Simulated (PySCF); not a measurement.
# GeF2 (SMILES [F][Ge][F]) at PBE/STO-6G

What is the vertical ionisation energy of GeF2 at PBE/STO-6G? Input form: a Python script.

The results are computed with PySCF 2.14.0.

6 further runs of the same task are left out: 6 set aside as unsound or not needed.

**What is known from experiment.**

Gas-phase and matrix data for the germanium difluoride molecule, GeF₂

All values here are compiled in reference works and describe the single GeF₂ molecule, not the solid difluoride. The structure is the best established part. Microwave spectroscopy of the gas gives an equilibrium Ge–F bond length of 1.7321 Å [3] and an equilibrium F–Ge–F angle of 97.17° [3] or 97.15° [4]. Being equilibrium parameters, they can be set directly beside a computed energy minimum. The electric dipole moment of the gas-phase molecule is 2.61 D [2].

The electronic origin T₀₀ of the lowest-lying ³B₁ state, measured from the ¹A₁ ground state by electronic spectroscopy of the gas, is 30582.7 cm⁻¹ [5]. It connects the vibrational ground levels of the two states and is neither a vertical excitation energy nor a difference between potential minima.

For the molecule held in a matrix, two sets of stretching wavenumbers are compiled. One places the symmetric stretch ν₁ at 692 cm⁻¹ and the antisymmetric stretch ν₃ at 663 cm⁻¹ [6]; the other has 685 and 655 cm⁻¹ [7]. The sets differ by 7 to 8 cm⁻¹, but in both the symmetric stretch is the higher of the two. The bend ν₂ is given as 263 cm⁻¹ [7], a value that may come from gas-phase work rather than from a matrix. Anharmonicity lowers the observed stretching fundamentals by roughly 1% relative to computed harmonic wavenumbers.

The enthalpy of formation of the gas from the elements at 298 K is −574 ± 20 kJ/mol [1]. An uncertainty of that size, about 0.2 eV per molecule, allows only a coarse check on computed energies.

Sources

[1] a printed reference work, on enthalpies of formation of free radicals
[2] a printed reference work, on electric dipole moments of small molecules
[3] a printed reference work, on gas-phase molecular structures, bond lengths and angles
[4] a printed reference work, on gas-phase structures of small inorganic molecules
[5] a printed reference work, on spectroscopy of triatomic heavy carbene analogs
[6] a printed reference work, on vibrational frequencies of triatomic metal halide molecules
[7] a printed reference work, on vibrational frequencies of triatomic metal halides

The runs below aren't set against these values.

**1. The structure to begin with**

GeF2 has 3 atoms, charge 0, and is taken as a singlet. SMILES: `[F][Ge][F]`. The coordinates come from a PBE0-D4/def2-TZVP relaxation.

Bond lengths: F1–Ge2 1.745 Å, Ge2–F3 1.745 Å. Angles: F1–Ge2–F3 97.2°.

**2. The energy at PBE/STO-6G**

Contents of input.py:

```python
# [F][Ge][F]
from pyscf import gto, dft

system = gto.M(
    atom='F -0.675900 -1.101800 -0.497500; Ge 0.637500 -0.295200 0.320200; F 0.027600 1.332100 0.164100',
    verbose=3,
    max_memory=1860,
    basis='sto-6g',
)

ks = dft.RKS(system)
ks.xc = 'pbe'
ks.grids.level = 5
ks.conv_tol = 1e-10
ks.kernel()
if not ks.converged:
    ks = ks.newton().run(ks.mo_coeff, ks.mo_occ)

e_tot = ks.e_tot
print('E = %.10f Eh' % e_tot)
```

Launch:

```sh
$ OMP_NUM_THREADS=1 python input.py
```

What it wrote:

```text
converged SCF energy = -2263.70018946216
E = -2263.7001894622 Eh
```

It took 4.8 s on 1 thread of Arm Neoverse V1, shared host; peak memory 0.23 GiB.

**3. The doublet cation**

Contents of start.xyz:

```xyz
3

F     -0.675900    -1.101800    -0.497500
Ge     0.637500    -0.295200     0.320200
F      0.027600     1.332100     0.164100
```

Contents of job.py:

```python
from pyscf import gto, dft

mol = gto.M(
    atom='start.xyz',
    verbose=3,
    spin=1,
    basis='sto-6g',
    charge=1,
    max_memory=1860,
)

mf = dft.UKS(mol)
mf.xc = 'pbe'
mf.grids.level = 5
mf.conv_tol = 1e-10
mf.kernel()
if not mf.converged:
    mf = mf.newton().run(mf.mo_coeff, mf.mo_occ)

e_tot = mf.e_tot
print('E(%s) = %.9f' % ('PBE', e_tot))
```

Launch:

```sh
$ OMP_NUM_THREADS=1 python job.py
```

What it wrote:

```text
converged SCF energy = -2263.44685504779  <S^2> = 0.75157798  2S+1 = 2.0015774
E(PBE) = -2263.446855048
```

It took 7.5 s on 1 thread of Arm Neoverse V1, shared host; peak memory 0.24 GiB.

**4. Summary of results**

At PBE/STO-6G:

| quantity | value |
| --- | --- |
| singlet GeF2: total energy | -2263.70019 Eh |
| singlet GeF2: dipole moment | 0.29 D |
| singlet GeF2: HOMO energy | -0.28 eV |
| singlet GeF2: LUMO energy | 0.72 eV |
| singlet GeF2: HOMO–LUMO gap | 1.01 eV |
| doublet cation: total energy | -2263.44686 Eh |
| doublet cation: HOMO energy (highest over α and β) | -12.70 eV |
| doublet cation: LUMO energy (lowest over α and β) | -11.88 eV |
| doublet cation: ⟨S²⟩ | 0.752 |
| vertical ionisation energy (to the doublet cation) | 6.894 eV |

In words: The vertical ionisation energy comes to 6.89 eV (159 kcal/mol). The negative HOMO energy of the first species, 0.28 eV, lies 6.61 eV below that difference. In a minimal basis such a difference can be off by several eV, whatever the method. Mulliken charges (singlet GeF2) run from -0.17 on F1 to +0.33 on Ge2; they depend strongly on the basis.
